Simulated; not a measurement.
# KI: forces, levels, charges and fields

One self-consistent run on KI (a known structure type filled with other elements, at an estimated volume), nothing relaxed, to see its forces and stress, its levels, and how its atoms share the electrons.

Program: an electronic-structure code. Level of theory: DFT, r2SCAN, no spin polarisation, plane waves, PAW. These are calculated values, not measurements.

**1. The system as given**

It takes space group Fm-3m (No. 225, cubic). The conventional cell has a = 7.146 Å, b = 7.146 Å, c = 7.146 Å, α = 90.00°, β = 90.00°, γ = 90.00°. K (site symmetry m-3m) has 6 I at 3.57 Å as nearest neighbours. Around I (site symmetry m-3m) lie 6 K at 3.57 Å.

Symmetry-reduced, conventional setting; the input below types the cell that was run:

```cif
data_structure
_symmetry_space_group_name_H-M 'Fm-3m'
_symmetry_Int_Tables_number 225
_cell_length_a 7.1462
_cell_length_b 7.1462
_cell_length_c 7.1462
_cell_angle_alpha 90.000
_cell_angle_beta 90.000
_cell_angle_gamma 90.000
_cell_volume 364.94
loop_
_atom_site_label
_atom_site_type_symbol
_atom_site_symmetry_multiplicity
_atom_site_Wyckoff_symbol
_atom_site_fract_x
_atom_site_fract_y
_atom_site_fract_z
_atom_site_occupancy
K1 K 4 a 0.00000 0.00000 0.00000 1
I1 I 4 b 0.50000 0.00000 0.00000 1
```

The run starts from a saved solution of this cell (checkpoint.read), perhaps found on another mesh.

**2. The calculation**

input.yaml reads:

```yaml
crystal:
  lattice:
    - [0.0, 3.57309, 3.57309]
    - [3.57309, 0.0, 3.57309]
    - [3.57309, 3.57309, 0.0]
  atoms:
    - { symbol: K, position: [0.0, 0.0, 0.0] }
    - { symbol: I, position: [0.5, 0.5, 0.5] }
  symmetry: { tolerance: 0.0003 }
kpoints:
  mp_grid: { grid: [6, 6, 6], shift: [0, 0, 0] }
  band_path:
    path:
      - [0.0, 0.0, 0.0]
      - [0.5, 0.0, 0.5]
      - [0.625, 0.25, 0.625]
      - [0.375, 0.375, 0.75]
      - [0.0, 0.0, 0.0]
      - [0.5, 0.5, 0.5]
      - [0.5, 0.25, 0.75]
      - [0.5, 0.0, 0.5]
    npoints: 20
magnetization:
  spin_polarized: false
scf:
  occupations: { method: cold, width: 0.1239 }
  lower_state_search: "off"
  max_iter: 200
hamiltonian:
  pseudopotentials: { kind: paw }
  xc: r2scan
basis:
  ecutwfc: 500
  fft_grid_basis: typed
output:
  forces: true
  stress: true
  eigenvalues: true
  bader: true
  populations: true
  elf: true
  write_potential: true
  volumetric_format: npy
  dos:
    e_range: [-12, 8]
    de: 0.05
    projected: { site_lists: { I: [I], K: [K] } }
checkpoint:
  read: saved_state
```

Launch:

```console
$ dft run input.yaml --threads 1 --pin off --max-ram 2560MiB --backend cpu --events-out ev --progress --plain --runs-dir out
```

What does the calculation give? Wanted: largest force; pressure; gap; Bader charges.

As calculated:

```
                                      quantity               value
                                 largest force          0.000 eV/Å
                                      pressure            -0.3 GPa
formation energy (elements from separate runs)       -1.71 eV/atom
                           gap (mesh and path)     4.52 eV, direct
                                 Bader charges  K +0.84, I -0.84 e
```

**Reading.** There is a gap of 4.52 eV, direct at the points sampled; within 0.7 eV of the edges the states project mainly on I p (99 %) below and K s (77 %) and I s (14 %) above. Spin-orbit coupling is left out, and with elements this heavy it can move the gap by tenths of an eV. Set against separate runs on the elements (K bcc, solid I2 (Cmce)), it forms at -1.71 eV per atom, so it is bound against them, though other compounds may compete. At -0.3 GPa the volume is near equilibrium. At the density minimum between K and I (3.57 Å) the ELF is 0.03 and the density 0.06 e/Å³, a closed-shell (ionic or weak) contact.

Against the measured gap of KI, 6.32 eV (a printed reference work, monograph), the calculated 4.52 eV is off by -28.4 %. The calculation is for zero temperature, without spin-orbit coupling, at a pressure of -0.3 GPa, and reads a Kohn-Sham gap on the points sampled.

**Sources of the measured values.**

A printed reference work, monograph reports, for a bulk crystal of KI: band gap 6.32 eV.

Time and hardware: the run behind this (2 atoms in its input) took 21 s (wall time) on one thread of AMD EPYC 7R43 (Zen 3), with a peak memory of 0.67 GiB. The host was shared, so the time is rough. The program was a development build.
